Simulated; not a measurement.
# GeH3Cl (chlorogermane) at PBE-QIDH/def2-TZVP

What is the energy change on altering one bond length of GeH3Cl (chlorogermane) at PBE-QIDH/def2-TZVP? 

The results are computed with an electronic-structure code.

46 further runs of the same task are left out: 6 that didn't finish, 40 set aside as unsound or not needed.

**What is known from experiment.**

The values here refer to the free GeH₃Cl molecule, a symmetric top of C₃ᵥ symmetry, and all are compiled values from reference works. The Ge–Cl bond length is 2.150 Å, from infrared and microwave spectroscopy of the gas [3]. The total electric dipole moment in the gas phase is 2.13 ± 0.02 D [2].

Vibrational spectroscopy of the gas gives all six fundamentals, three of species a₁ and three doubly degenerate ones of species e. The Ge–H stretches lie at 2121 cm⁻¹ (ν₁, a₁) and 2129.1 cm⁻¹ (ν₄, e) [1]. The GeH₃ deformations follow at 848 cm⁻¹ (ν₂, a₁) and 874.7 cm⁻¹ (ν₅, e), and the GeH₃ rock at 603.9 cm⁻¹ (ν₆, e) [1]. The lowest fundamental, mainly the Ge–Cl stretch, is at 423 cm⁻¹ (ν₃, a₁) [1]. The two Ge–H stretches are thus only about 8 cm⁻¹ apart, with the degenerate one higher, while the two deformations differ by about 27 cm⁻¹ in the same order.

These are observed fundamentals, and anharmonicity places the two Ge–H stretches some tens of cm⁻¹ below the corresponding harmonic frequencies, with much smaller effects expected for the Ge–Cl stretch. The compiled values suit a general check of a calculation better than a fine test.

Sources

[1] a printed reference work, on vibrational frequencies of small polyatomic molecules
[2] a printed reference work, on gas-phase electric dipole moments of inorganic molecules
[3] a printed reference work, on gas-phase molecular structures, bond lengths and angles

This is context; the session makes no direct comparison.

### Step 1. The structure to begin with

The species is GeH3Cl (5 atoms), meant as a singlet with charge 0. SMILES: `[Cl][GeH3]`. Geometry: relaxed at PBE0-D4/def2-TZVP.

Bond lengths: Cl1–Ge2 2.155 Å, Ge2–H3 1.532 Å, Ge2–H4 1.532 Å, Ge2–H5 1.532 Å. Angles: Cl1–Ge2–H3 107.1°, Cl1–Ge2–H4 107.1°, Cl1–Ge2–H5 107.1°, H3–Ge2–H4 111.7°, H3–Ge2–H5 111.7°, H4–Ge2–H5 111.7°.

### Step 2. A single-point energy at PBE-QIDH/def2-TZVP

job.yaml reads:

```yaml
crystal:
  periodic: [false, false, false]
  atoms:
    - {symbol: Cl, position_ang: [-1.875800, -0.025100, 0.641300]}
    - {symbol: Ge, position_ang: [0.161800, -0.013900, -0.060600]}
    - {symbol: H, position_ang: [0.160400, 0.656200, -1.438100]}
    - {symbol: H, position_ang: [0.619000, -1.473700, -0.140600]}
    - {symbol: H, position_ang: [0.984500, 0.782900, 0.956700]}
basis:
  gaussian: {orbitals: def2-TZVP}
total_charge: 0
hamiltonian: {xc: {name: PBE-QIDH}}
correlation: {frozen_orbitals: {Cl: 5, Ge: 9, H: 0}}
accuracy: high
output: {orbitals: {seedname: orbitals}}
```

Started as:

```console
$ dft run job.yaml --threads 1 --pin off --max-ram 3480MiB --events-out events.jsonl --progress --plain --runs-dir runs
```

The log of the run:

```text
Warning: RAYON_NUM_THREADS=1 ignored (pool sized by the plan → 1); use --threads N
Functional definition: PBE-QIDH
  name "PBE-QIDH"
  parameter a = 3^(-1/3)
  parameter c = 1/3
  exchange = (1 - a)*pbe_x + a*exact_x
  correlation = (1 - c)*pbe_c + c*(mp2_os + mp2_ss)
1678 factors; integrals over basis functions are off by at most 4.4e-9 eV
mean field evaluation 1: about -69063.4125 eV, gradient 1.4e1 eV
mean field evaluation 2: about -69063.4856 eV, gradient 1.4e1 eV
mean field evaluation 4: about -69063.9605 eV, gradient 1.4e0 eV
mean field evaluation 8: about -69063.9659 eV, gradient 1.6e-2 eV
mean field evaluation 16: about -69063.9659 eV, gradient 9.5e-7 eV
mean field -69063.96585158 eV, -2538.0539318081 hartree, gradient 4.0e-8 eV, S^2 0.000000; 0 other end points of the search recorded, 0 dependent functions left out
14 core orbitals not correlated: weight in the atoms' cores, before any rotation towards them, 1.000 or more for the frozen orbitals, at most 0.000 for the correlated occupied ones
reference -69063.96585248 eV, -2538.0539318412 hartree; 12, 12 occupied and 77, 77 virtual orbitals, 1678 factors
second order -13.55324662 eV of doubles, -0.00000000 eV of singles
Total energy: -69068.48360135 eV, -2538.2199560501 hartree
```

Wall time 10 s (1 thread of Arm Neoverse V1, shared host); peak memory 0.29 GiB.

### Step 3. The distorted shape, same level

molecule.yaml reads:

```yaml
basis:
  gaussian:
    orbitals: def2-TZVP
crystal:
  periodic: [false, false, false]
  atoms:
    - {symbol: Cl, position_ang: [-2.863033, -0.981253, -0.579451]}
    - {symbol: Ge, position_ang: [-0.825433, -0.970053, -1.281351]}
    - {symbol: H, position_ang: [-0.826833, -0.299953, -2.658851]}
    - {symbol: H, position_ang: [-0.368233, -2.429853, -1.361351]}
    - {symbol: H, position_ang: [0.984500, 0.782900, 0.956700]}
hamiltonian:
  xc: {name: PBE-QIDH}
correlation:
  frozen_orbitals: {Cl: 5, Ge: 9, H: 0}
accuracy: high
output: {orbitals: {seedname: orbitals}}
```

Started as:

```console
$ dft run molecule.yaml --threads 1 --pin off --max-ram 3480MiB --events-out events.jsonl --progress --plain --runs-dir runs
```

The log of the run (excerpt; [...] marks lines left out):

```text
Warning: RAYON_NUM_THREADS=1 ignored (pool sized by the plan → 1); use --threads N
[... 2 set-up lines as earlier in the session ...]
[...]
1628 factors; integrals over basis functions are off by at most 4.6e-9 eV
[...]
mean field -69058.85865089 eV, -2537.8662456444 hartree, gradient 4.8e-8 eV, S^2 0.000000; 0 other end points of the search recorded, 0 dependent functions left out; unrestricted orbitals would lower it
14 core orbitals not correlated: weight in the atoms' cores, before any rotation towards them, 1.000 or more for the frozen orbitals, at most 0.000 for the correlated occupied ones
reference -69058.85865190 eV, -2537.8662456816 hartree; 12, 12 occupied and 77, 77 virtual orbitals, 1628 factors
second order -14.62010859 eV of doubles, -0.00000000 eV of singles
Total energy: -69063.73202143 eV, -2538.0453387086 hartree
```

Wall time 10 s (1 thread of Arm Neoverse V1, shared host); peak memory 0.28 GiB.

### Step 4. Summary of results

Level: PBE-QIDH/def2-TZVP, 14 core orbitals frozen.

| quantity | value |
| --- | --- |
| first shape: total energy | -2538.21996 Eh |
| first shape: HOMO energy (SCF part's orbitals) | -10.95 eV |
| first shape: LUMO energy (SCF part's orbitals) | 1.56 eV |
| first shape: HOMO–LUMO gap (SCF part's orbitals) | 12.51 eV |
| distorted shape: total energy | -2538.04534 Eh |
| distorted shape: HOMO energy (SCF part's orbitals) | -7.80 eV |
| distorted shape: LUMO energy (SCF part's orbitals) | -2.96 eV |
| distorted shape: HOMO–LUMO gap (SCF part's orbitals) | 4.85 eV |
| energy change with the Ge2–H5 bond stretched from 1.532 to 3.370 Å | 4.752 eV |

With the Ge2–H5 bond stretched from 1.532 to 3.370 Å the energy rises by 4.75 eV (458 kJ/mol). The first shape isn't relaxed at this level, so the change isn't measured from a minimum. A restricted reference can't describe the breaking bond well at this length. The restricted solution (distorted shape) is unstable to spin breaking: an unrestricted one lies lower.
